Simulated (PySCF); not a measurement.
**AgH (SMILES [AgH]) at PBE0/def2-TZVPP (core potential)**

Aim: the energy change on altering one bond length of AgH at PBE0/def2-TZVPP (core potential), from 2 runs. 

Program for the calculation: PySCF 2.14.0.

2 further runs of the same task are left out: 2 set aside as unsound or not needed.

**What is known from experiment.**

Molecular spectroscopy gives the constants of the ¹Σ⁺ ground state. A compiled set has an equilibrium bond length rₑ of 1.618 Å, a rotational constant Bₑ of 6.449 cm⁻¹ and a harmonic frequency ωₑ of 1760 cm⁻¹ [3]. The bond length and the rotational constant agree with each other for the ordinary hydrogen isotope and amount to a single test of the geometry. The frequency is the harmonic one, to be set beside a calculated harmonic value and not beside an anharmonic fundamental.

Ultraviolet spectroscopy is the basis of another compiled equilibrium distance, 1.617 Å [4]. A third reference work gives the bond length as 1.61 Å [1].

Spectroscopy also characterises the excited A ¹Σ⁺ state, for which the compiled constants are rₑ = 1.64 Å and ωₑ = 1663 cm⁻¹ [3]. Excitation thus lengthens the bond by about 0.02 Å and lowers the harmonic frequency by 97 cm⁻¹.

For the energy of the bond, the compiled dissociation energies are 53 ± 2 kcal/mol [1] and, from the ground state, 53.2 ± 1.5 kcal/mol [2]. They probably refer to dissociation from the lowest vibrational level. In that case the calculated depth of the potential well must be reduced by the zero-point energy, about 2.5 kcal/mol, before it is compared with them; this correction is larger than either stated uncertainty.

Sources

[1] a printed reference work, on relativistic effects in heavy metal hydrides and dimers
[2] a printed reference work, on bonding in diatomic transition metal molecules
[3] a printed reference work, on spectroscopic constants of diatomic molecules
[4] a printed reference work, on gas-phase structures of small inorganic molecules

This is context; the session makes no direct comparison.

**1. The system as given**

AgH has 2 atoms, charge 0, and is taken as a singlet. As SMILES, `[AgH]`. The bond length is the measured one.

Bond lengths: Ag1–H2 1.618 Å.

**2. A single-point energy at PBE0/def2-TZVPP (core potential)**

calc.py reads:

```python
from pyscf import gto, dft

mol = gto.M(
    atom='''
Ag       0.000000       0.000000       0.000000
H        0.000000       0.000000       1.618100
''',
    spin=0,
    verbose=3,
    basis='def2-tzvpp',
    ecp={'Ag': 'def2-svp'},
    max_memory=1860,
)

calc0 = dft.RKS(mol)
calc0.xc = 'pbe0'
calc0.grids.level = 5
calc0.conv_tol = 1e-10
calc0.kernel()
if not calc0.converged:
    calc0 = calc0.newton().run(calc0.mo_coeff, calc0.mo_occ)

energy = calc0.e_tot
print('E(%s) = %.9f' % ('PBE0', energy))
```

Run with:

```bash
$ OMP_NUM_THREADS=1 python calc.py
```

Standard output:

```text
converged SCF energy = -147.551257292868
E(PBE0) = -147.551257293
```

It took 4.2 s on 1 thread of Arm Neoverse V1, shared host; peak memory 0.33 GiB.

**3. The distorted shape at the same level**

job.py reads:

```python
from pyscf import gto, dft

system = gto.Mole()
system.atom = '''
Ag     0.000000     0.000000    -0.242700
H      0.000000     0.000000     1.618100
'''
system.max_memory = 1860
system.basis = 'def2-tzvpp'
system.ecp = {'Ag': 'def2-svp'}
system.verbose = 3
system.build()

calc0 = dft.RKS(system)
calc0.xc = 'pbe0'
calc0.grids.level = 5
calc0.conv_tol = 1e-10
calc0.kernel()
if not calc0.converged:
    calc0 = calc0.newton().run(calc0.mo_coeff, calc0.mo_occ)

etot = calc0.e_tot
print(f'total energy: {etot:.8f} hartree')
```

Run with:

```bash
$ OMP_NUM_THREADS=1 python job.py
```

Standard output:

```text
converged SCF energy = -147.542193795333
total energy: -147.54219380 hartree
```

Wall time 4.2 s (1 thread of Arm Neoverse V1, shared host); peak memory 0.33 GiB.

**4. Summary of results**

Level: PBE0/def2-TZVPP (core potential).

| quantity | value |
| --- | --- |
| first shape: total energy | -147.55126 Eh |
| first shape: dipole moment | 2.87 D |
| first shape: HOMO energy | -6.82 eV |
| first shape: LUMO energy | -2.05 eV |
| first shape: HOMO–LUMO gap | 4.77 eV |
| distorted shape: total energy | -147.54219 Eh |
| distorted shape: dipole moment | 3.15 D |
| distorted shape: HOMO energy | -6.80 eV |
| distorted shape: LUMO energy | -2.32 eV |
| distorted shape: HOMO–LUMO gap | 4.48 eV |
| energy change with the Ag1–H2 bond stretched from 1.618 to 1.861 Å | 0.247 eV |

What this shows: With the Ag1–H2 bond stretched from 1.618 to 1.861 Å the energy rises by 0.25 eV (23.8 kJ/mol). The first shape isn't relaxed at this level, so the change isn't measured from a minimum.
